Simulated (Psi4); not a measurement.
# KF (SMILES [F][K]) at HF/STO-3G

Aim: the vertical ionisation energy of KF at HF/STO-3G, from 2 runs. 

Program for the calculation: Psi4 1.11.

1 further run of the same task is left out (set aside as unsound or not needed).

**What is known from experiment.**

Gaseous potassium fluoride: measured values for comparison with calculation

These values describe the free diatomic molecule KF, not the rock-salt solid, and all come from reference works.

The equilibrium bond length is 217.2 pm [3]. As an Re value, it can be set directly against the minimum of a computed potential curve.

The electric dipole moment is given as 28.68 × 10⁻³⁰ C m [3] and as 8.60 D [4]. The two are the same to the precision quoted, and they test how well a calculation describes charge transfer and polarisation of the ions.

The stretching frequency is 426.0 cm⁻¹ [3]. The source calls it a fundamental, but it is probably the harmonic constant ωe, which is the value to set against a harmonic calculation. The fundamental of this molecule lies lower than ωe by roughly 5 cm⁻¹.

For dissociation into neutral gaseous atoms, the bond energy at 298 K is 118.1 kcal/mol [1], a figure also given simply as the K–F bond energy [2]. A De of 490 kJ/mol, again to neutral atoms, lies about 4 kJ/mol lower after conversion [3]. A computed energy for separation into K⁺ and F⁻ is a different quantity.

The enthalpy of formation of the gas from the elements at 298.15 K is −77.2 kcal/mol [5]. This is an old compiled value, better suited to a consistency check than to a fine test of a thermochemical method.

Sources

[1] a printed reference work, on bond dissociation energies of gaseous molecules
[2] a printed reference work, on lone pairs, electronegativity and diatomic bond energies
[3] a printed reference work, on ionic bonding in gas-phase alkali halide molecules
[4] a printed reference work, on bond lengths and dipole moments of small molecules
[5] a printed reference work, on thermodynamic tables of gaseous halides and elements

This is context; the session makes no direct comparison.

## 1. Starting point

KF: 2 atoms, total charge 0, spin state singlet. As SMILES, `[F][K]`. The shape is that of a PBE0-D4/def2-TZVP optimisation.

Bond lengths: F1–K2 2.188 Å.

## 2. Energy and gradient at HF/STO-3G

fk.in

```
memory 1600 mb

molecule {
  0 1
  F      0.946100    -0.362400     0.470400
  K     -0.916600     0.302200    -0.466300
  units angstrom
  symmetry c1
}

set {
  basis         STO-3G
  puream        true
  e_convergence 1e-09
  d_convergence 1e-08
  scf_type      pk
}

e, wfn = gradient('scf', return_wfn=True)
oeprop(wfn, 'MAYER_INDICES', 'WIBERG_LOWDIN_INDICES', 'DIPOLE')
```

Started as:

```bash
$ psi4 -i fk.in -o fk.out -n 1
```

fk.out:

```text
Psi4 1.11 release

gradient() will perform analytic gradient computation.

   => Loading Basis Set <=

    Name: STO-3G
    Role: ORBITAL
    Keyword: BASIS

         ---------------------------------------------------------
                                   SCF
                              RHF Reference
                        1 Threads,   1525 MiB Core
         ---------------------------------------------------------

  ==> Geometry <==

    Molecular point group: c1
    Full point group: C_inf_v

    Geometry (in Angstrom), charge = 0, multiplicity = 1:

       Center              X                  Y                   Z               Mass
    ------------   -----------------  -----------------  -----------------  -----------------
         F           -0.000000000000     0.000000000000     1.471049281668    18.998403162730
         K            0.000000000000    -0.000000000000    -0.717272298905    38.963706486400

  Running in c1 symmetry.

  Rotational constants: A = ************  B =      0.27564  C =      0.27564 [cm^-1]
  Rotational constants: A = ************  B =   8263.45629  C =   8263.45629 [MHz]
  Nuclear repulsion =   41.351007926764666

  Charge       = 0
  Multiplicity = 1
  Electrons    = 28
  Nalpha       = 14
  Nbeta        = 14

  ==> Algorithm <==

  SCF Algorithm Type is PK.
  DIIS enabled.
  MOM disabled.
  Fractional occupation disabled.
  Guess Type is SAD.
  Energy threshold   = 1.00e-09
  Density threshold  = 1.00e-08
  Integral threshold = 1.00e-12

  ==> Primary Basis <==

  Basis Set: STO-3G
    Blend: STO-3G
    Number of shells: 10
    Number of basis functions: 18
    Number of Cartesian functions: 18
    Spherical Harmonics?: true
    Max angular momentum: 1

  ==> Integral Setup <==

  Using in-core PK algorithm.
   Calculation information:
      Number of atoms:                   2
      Number of AO shells:              10
      Number of primitives:             30
      Number of atomic orbitals:        18
      Number of basis functions:        18

      Integral cutoff                 1.00e-12
      Number of threads:                 1

  Performing in-core PK
  Using 29412 doubles for integral storage.
  We computed 1378 shell quartets total.
  Whereas there are 1540 unique shell quartets.

  ==> DiskJK: Disk-Based J/K Matrices <==

    J tasked:                  Yes
    K tasked:                  Yes
    wK tasked:                  No
    Memory [MiB]:             1144
    Schwarz Cutoff:          1E-12

  Minimum eigenvalue in the overlap matrix is 3.9891441107E-01.
  Reciprocal condition number of the overlap matrix is 2.3803028654E-01.
    Using symmetric orthogonalization.

  ==> Pre-Iterations <==

  SCF Guess: Superposition of Atomic Densities via on-the-fly atomic UHF (no occupation information).

   -------------------------
    Irrep   Nso     Nmo
   -------------------------
     A         18      18
   -------------------------
    Total      18      18
   -------------------------

  ==> Iterations <==

                        Total Energy        Delta E     RMS |[F,P]|

   @RHF iter SAD:  -690.26596742904871   -6.90266e+02   0.00000e+00
   @RHF iter   1:  -690.92860888619452   -6.62641e-01   1.11234e-02 DIIS/ADIIS
   @RHF iter   2:  -690.99556334376928   -6.69545e-02   1.03835e-02 DIIS/ADIIS
   @RHF iter   3:  -691.02954833392175   -3.39850e-02   1.76664e-03 DIIS/ADIIS
   @RHF iter   4:  -691.03204778351164   -2.49945e-03   6.22003e-04 DIIS/ADIIS
   @RHF iter   5:  -691.03247355234214   -4.25769e-04   1.85769e-04 DIIS/ADIIS
   @RHF iter   6:  -691.03251986741793   -4.63151e-05   3.98464e-05 DIIS
   @RHF iter   7:  -691.03252170641747   -1.83900e-06   7.09010e-06 DIIS
   @RHF iter   8:  -691.03252176039916   -5.39817e-08   7.99128e-07 DIIS
   @RHF iter   9:  -691.03252176067429   -2.75122e-10   9.49716e-08 DIIS
   @RHF iter  10:  -691.03252176068281   -8.52651e-12   1.29164e-08 DIIS
   @RHF iter  11:  -691.03252176068315   -3.41061e-13   2.72104e-09 DIIS
  Energy and wave function converged.

  ==> Post-Iterations <==

    Orbital Energies [Eh]
    ---------------------

    Doubly Occupied:

       1A   -131.923325     2A    -25.549147     3A    -14.145961
       4A    -11.249926     5A    -11.249926     6A    -11.249038
       7A     -1.661341     8A     -1.169248     9A     -0.877507
      10A     -0.877507    11A     -0.864918    12A     -0.207793
      13A     -0.207793    14A     -0.150383

    Virtual:

      15A      0.182501    16A      0.360249    17A      0.360249
      18A      0.517023

    Final Occupation by Irrep:
              A
    DOCC [    14 ]
    NA   [    14 ]
    NB   [    14 ]

  @RHF Final Energy:  -691.03252176068315

   => Energetics <=

    Nuclear Repulsion Energy =             41.3510079267646660
    One-Electron Energy =               -1041.9994339867857889
    Two-Electron Energy =                 309.6159042993380126
    Total Energy =                       -691.0325217606831529

Computation Completed

Properties will be evaluated at   0.000000,   0.000000,   0.000000 [a0]

Properties computed using the SCF density matrix

 Multipole Moments:

 ------------------------------------------------------------------------------------
     Multipole            Electronic (a.u.)      Nuclear  (a.u.)        Total (a.u.)
 ------------------------------------------------------------------------------------

 L = 1.  Multiply by 2.5417464519 to convert [e a0] to [Debye]
 Dipole X            :         -0.0000000            0.0000000           -0.0000000
 Dipole Y            :         -0.0000000           -0.0000000           -0.0000000
 Dipole Z            :         -1.7165869           -0.7345935           -2.4511804
 Magnitude           :                                                    2.4511804

 ------------------------------------------------------------------------------------

	total time  =          1 seconds =       0.02 minutes

         ------------------------------------------------------------
                                   SCF GRAD
         ------------------------------------------------------------

  ==> Geometry <==

    Molecular point group: c1
    Full point group: C_inf_v

    Geometry (in Angstrom), charge = 0, multiplicity = 1:

       Center              X                  Y                   Z               Mass
    ------------   -----------------  -----------------  -----------------  -----------------
         F           -0.000000000000     0.000000000000     1.471049281668    18.998403162730
         K            0.000000000000    -0.000000000000    -0.717272298905    38.963706486400

  Nuclear repulsion =   41.351007926764666

  ==> Basis Set <==

  Basis Set: STO-3G
    Blend: STO-3G
    Number of shells: 10
    Number of basis functions: 18
    Number of Cartesian functions: 18
    Spherical Harmonics?: true
    Max angular momentum: 1

  ==> DirectJKGrad: Integral-Direct SCF Gradients <==

    Gradient:                    1
    J tasked:                  Yes
    K tasked:                  Yes
    wK tasked:                  No
    Integrals threads:           1
    Schwarz Cutoff:          1E-12

  -Total Gradient:
     Atom            X                  Y                   Z
    ------   -----------------  -----------------  -----------------
       1       -0.000000000000    -0.000000000000    -0.026735733474
       2        0.000000000000     0.000000000000     0.026735733461

	total time  =          0 seconds =       0.00 minutes

Properties will be evaluated at   0.000000,   0.000000,   0.000000 [a0]
OEProp: No title given, name of density matrix used for the following properties is 'SCF density'

 Multipole Moments:

 ------------------------------------------------------------------------------------
     Multipole            Electronic (a.u.)      Nuclear  (a.u.)        Total (a.u.)
 ------------------------------------------------------------------------------------

 L = 1.  Multiply by 2.5417464519 to convert [e a0] to [Debye]
 Dipole X            :         -0.0000000            0.0000000           -0.0000000
 Dipole Y            :         -0.0000000           -0.0000000           -0.0000000
 Dipole Z            :         -1.7165869           -0.7345935           -2.4511804
 Magnitude           :                                                    2.4511804

 ------------------------------------------------------------------------------------

  Mayer Bond Indices:

  Irrep: 1 Size: 2 x 2

                 1                   2

    1     0.00000000000000     0.96110646124618
    2     0.96110646124618     0.00000000000000

  Atomic Valences:

 #  #
 Irrep: 1
      1:    0.961106461246175
      2:    0.961106461246175

  Wiberg Bond Indices using Orthogonal Lowdin Orbitals:

  Irrep: 1 Size: 2 x 2

                 1                   2

    1     0.00000000000000     1.00900811650274
    2     1.00900811650274     0.00000000000000

  Atomic Valences:

 #  #
 Irrep: 1
      1:    1.009008116502741
      2:    1.009008116502741

    Psi4 run time: 0:00:00.81
```

It took 2.2 s on 1 thread of Intel Xeon Platinum 8259CL at 2.50GHz (Skylake/Cascade Lake), shared host; peak memory 0.19 GiB.

## 3. The doublet cation, same level

job.inp

```
memory 1600 MB

molecule mol {
  1 2
  F
  K 1 2.188322
  units angstrom
  symmetry c1
}

set reference uhf
set puream true
set e_convergence 1e-09
set d_convergence 1e-08
set scf_type pk
set maxiter 100

gradient('scf/STO-3G')
```

Started as:

```bash
$ psi4 -i job.inp -o job.out -n 1
```

job.out:

```text
Psi4 1.11 release

gradient() will perform analytic gradient computation.

   => Loading Basis Set <=

    Name: STO-3G
    Role: ORBITAL
    Keyword: BASIS

         ---------------------------------------------------------
                                   SCF
                              UHF Reference
                        1 Threads,   1525 MiB Core
         ---------------------------------------------------------

  ==> Geometry <==

    Molecular point group: c1
    Full point group: C_inf_v

    Geometry (in Angstrom), charge = 1, multiplicity = 2:

       Center              X                  Y                   Z               Mass
    ------------   -----------------  -----------------  -----------------  -----------------
         F            0.000000000000     0.000000000000    -1.471049563618    18.998403162730
         K            0.000000000000     0.000000000000     0.717272436382    38.963706486400

  Running in c1 symmetry.

  Rotational constants: A = ************  B =      0.27564  C =      0.27564 [cm^-1]
  Rotational constants: A = ************  B =   8263.45312  C =   8263.45312 [MHz]
  Nuclear repulsion =   41.351000001174434

  Charge       = 1
  Multiplicity = 2
  Electrons    = 27
  Nalpha       = 14
  Nbeta        = 13

  ==> Algorithm <==

  SCF Algorithm Type is PK.
  DIIS enabled.
  MOM disabled.
  Fractional occupation disabled.
  Guess Type is SAD.
  Energy threshold   = 1.00e-09
  Density threshold  = 1.00e-08
  Integral threshold = 1.00e-12

  ==> Primary Basis <==

  Basis Set: STO-3G
    Blend: STO-3G
    Number of shells: 10
    Number of basis functions: 18
    Number of Cartesian functions: 18
    Spherical Harmonics?: true
    Max angular momentum: 1

  ==> Integral Setup <==

  Using in-core PK algorithm.
   Calculation information:
      Number of atoms:                   2
      Number of AO shells:              10
      Number of primitives:             30
      Number of atomic orbitals:        18
      Number of basis functions:        18

      Integral cutoff                 1.00e-12
      Number of threads:                 1

  Performing in-core PK
  Using 29412 doubles for integral storage.
  We computed 1378 shell quartets total.
  Whereas there are 1540 unique shell quartets.

  ==> DiskJK: Disk-Based J/K Matrices <==

    J tasked:                  Yes
    K tasked:                  Yes
    wK tasked:                  No
    Memory [MiB]:             1144
    Schwarz Cutoff:          1E-12

  Minimum eigenvalue in the overlap matrix is 3.9891445042E-01.
  Reciprocal condition number of the overlap matrix is 2.3803032597E-01.
    Using symmetric orthogonalization.

  ==> Pre-Iterations <==

  SCF Guess: Superposition of Atomic Densities via on-the-fly atomic UHF (no occupation information).

   -------------------------
    Irrep   Nso     Nmo
   -------------------------
     A         18      18
   -------------------------
    Total      18      18
   -------------------------

  ==> Iterations <==

                        Total Energy        Delta E     RMS |[F,P]|

   @UHF iter SAD:  -690.26596733797123   -6.90266e+02   0.00000e+00
   @UHF iter   1:  -690.97704794429387   -7.11081e-01   7.31425e-03 ADIIS/DIIS
   @UHF iter   2:  -690.99244982617563   -1.54019e-02   1.56236e-03 ADIIS/DIIS
   @UHF iter   3:  -690.99323140370961   -7.81578e-04   3.26199e-04 ADIIS/DIIS
   @UHF iter   4:  -690.99326759066071   -3.61870e-05   7.87604e-05 DIIS
   @UHF iter   5:  -690.99326966211106   -2.07145e-06   1.05875e-05 DIIS
   @UHF iter   6:  -690.99326969805009   -3.59390e-08   1.87990e-06 DIIS
   @UHF iter   7:  -690.99326969944741   -1.39732e-09   1.40490e-07 DIIS
   @UHF iter   8:  -690.99326969945480   -7.38964e-12   1.88872e-08 DIIS
   @UHF iter   9:  -690.99326969945491   -1.13687e-13   2.44507e-09 DIIS
  Energy and wave function converged.

  ==> Post-Iterations <==

   @Spin Contamination Metric:   1.953707509E-04
   @S^2 Expected:                7.500000000E-01
   @S^2 Observed:                7.501953708E-01
   @S   Expected:                5.000000000E-01
   @S   Observed:                5.000000000E-01

    Orbital Energies [Eh]
    ---------------------

    Alpha Occupied:

       1A   -132.217867     2A    -26.275699     3A    -14.435364
       4A    -11.541332     5A    -11.540644     6A    -11.540644
       7A     -1.943048     8A     -1.782792     9A     -1.167966
      10A     -1.155214    11A     -1.155214    12A     -0.885863
      13A     -0.788772    14A     -0.788772

    Alpha Virtual:

      15A     -0.039121    16A      0.130000    17A      0.130000
      18A      0.208831

    Beta Occupied:

       1A   -132.217458     2A    -26.246583     3A    -14.434788
       4A    -11.540411     5A    -11.540411     6A    -11.540006
       7A     -1.939184     8A     -1.593925     9A     -1.154390
      10A     -1.154390    11A     -1.151470    12A     -0.734911
      13A     -0.734911

    Beta Virtual:

      14A     -0.061171    15A      0.060715    16A      0.131115
      17A      0.131115    18A      0.269381

    Final Occupation by Irrep:
              A
    DOCC [    13 ]
    SOCC [     1 ]
    NA   [    14 ]
    NB   [    13 ]

  @UHF Final Energy:  -690.99326969945491

   => Energetics <=

    Nuclear Repulsion Energy =             41.3510000011744339
    One-Electron Energy =               -1031.4865081803486646
    Two-Electron Energy =                 299.1422384797194240
    Total Energy =                       -690.9932696994549133

  UHF NO Occupations:
  HONO-2 :   12  A 1.9999808
  HONO-1 :   13  A 1.9999407
  HONO-0 :   14  A 1.0000000
  LUNO+0 :   15  A 0.0000593
  LUNO+1 :   16  A 0.0000192
  LUNO+2 :   17  A 0.0000192
  LUNO+3 :   18  A 0.0000001

Computation Completed

Properties will be evaluated at   0.000000,   0.000000,   0.000000 [a0]

Properties computed using the SCF density matrix

 Multipole Moments:

 ------------------------------------------------------------------------------------
     Multipole            Electronic (a.u.)      Nuclear  (a.u.)        Total (a.u.)
 ------------------------------------------------------------------------------------

 L = 1.  Multiply by 2.5417464519 to convert [e a0] to [Debye]
 Dipole X            :         -0.0000000            0.0000000           -0.0000000
 Dipole Y            :          0.0000000            0.0000000            0.0000000
 Dipole Z            :          0.4377869            0.7345937            1.1723805
 Magnitude           :                                                    1.1723805

 ------------------------------------------------------------------------------------

	total time  =          0 seconds =       0.00 minutes

         ------------------------------------------------------------
                                   SCF GRAD
         ------------------------------------------------------------

  ==> Geometry <==

    Molecular point group: c1
    Full point group: C_inf_v

    Geometry (in Angstrom), charge = 1, multiplicity = 2:

       Center              X                  Y                   Z               Mass
    ------------   -----------------  -----------------  -----------------  -----------------
         F            0.000000000000     0.000000000000    -1.471049563618    18.998403162730
         K            0.000000000000     0.000000000000     0.717272436382    38.963706486400

  Nuclear repulsion =   41.351000001174434

  ==> Basis Set <==

  Basis Set: STO-3G
    Blend: STO-3G
    Number of shells: 10
    Number of basis functions: 18
    Number of Cartesian functions: 18
    Spherical Harmonics?: true
    Max angular momentum: 1

  ==> DirectJKGrad: Integral-Direct SCF Gradients <==

    Gradient:                    1
    J tasked:                  Yes
    K tasked:                  Yes
    wK tasked:                  No
    Integrals threads:           1
    Schwarz Cutoff:          1E-12

  -Total Gradient:
     Atom            X                  Y                   Z
    ------   -----------------  -----------------  -----------------
       1       -0.000000000000    -0.000000000000     0.036471321443
       2        0.000000000000     0.000000000000    -0.036471321434

	total time  =          0 seconds =       0.00 minutes

    Psi4 run time: 0:00:00.81
```

Run time: 2.1 s. Hardware: 1 thread of Intel Xeon Platinum 8259CL at 2.50GHz (Skylake/Cascade Lake), shared host; peak memory 0.19 GiB.

## 4. What came out

Level: HF/STO-3G.

```
                                                    quantity          value
                                    singlet KF: total energy  -691.03252 Eh
                                   singlet KF: dipole moment         6.23 D
                                     singlet KF: HOMO energy       -4.09 eV
                                     singlet KF: LUMO energy        4.97 eV
                                   singlet KF: HOMO–LUMO gap        9.06 eV
                        singlet KF: largest force on an atom     1.375 eV/Å
                                doublet cation: total energy  -690.99327 Eh
          doublet cation: HOMO energy (highest over α and β)      -20.00 eV
           doublet cation: LUMO energy (lowest over α and β)       -1.66 eV
                                        doublet cation: ⟨S²⟩          0.750
                    doublet cation: largest force on an atom     1.875 eV/Å
vertical ionisation energy (to the doublet cation), in doubt       1.068 eV
```

Removing an electron at fixed nuclei costs 1.07 eV (25 kcal/mol). The largest force (singlet KF) is 1.37 eV/Å: the shape isn't a stationary point for this species at this level. −ε(HOMO) before ionisation, 4.09 eV, is 3.02 eV above this ionisation energy. In a minimal basis such a difference can be off by several eV, whatever the method.
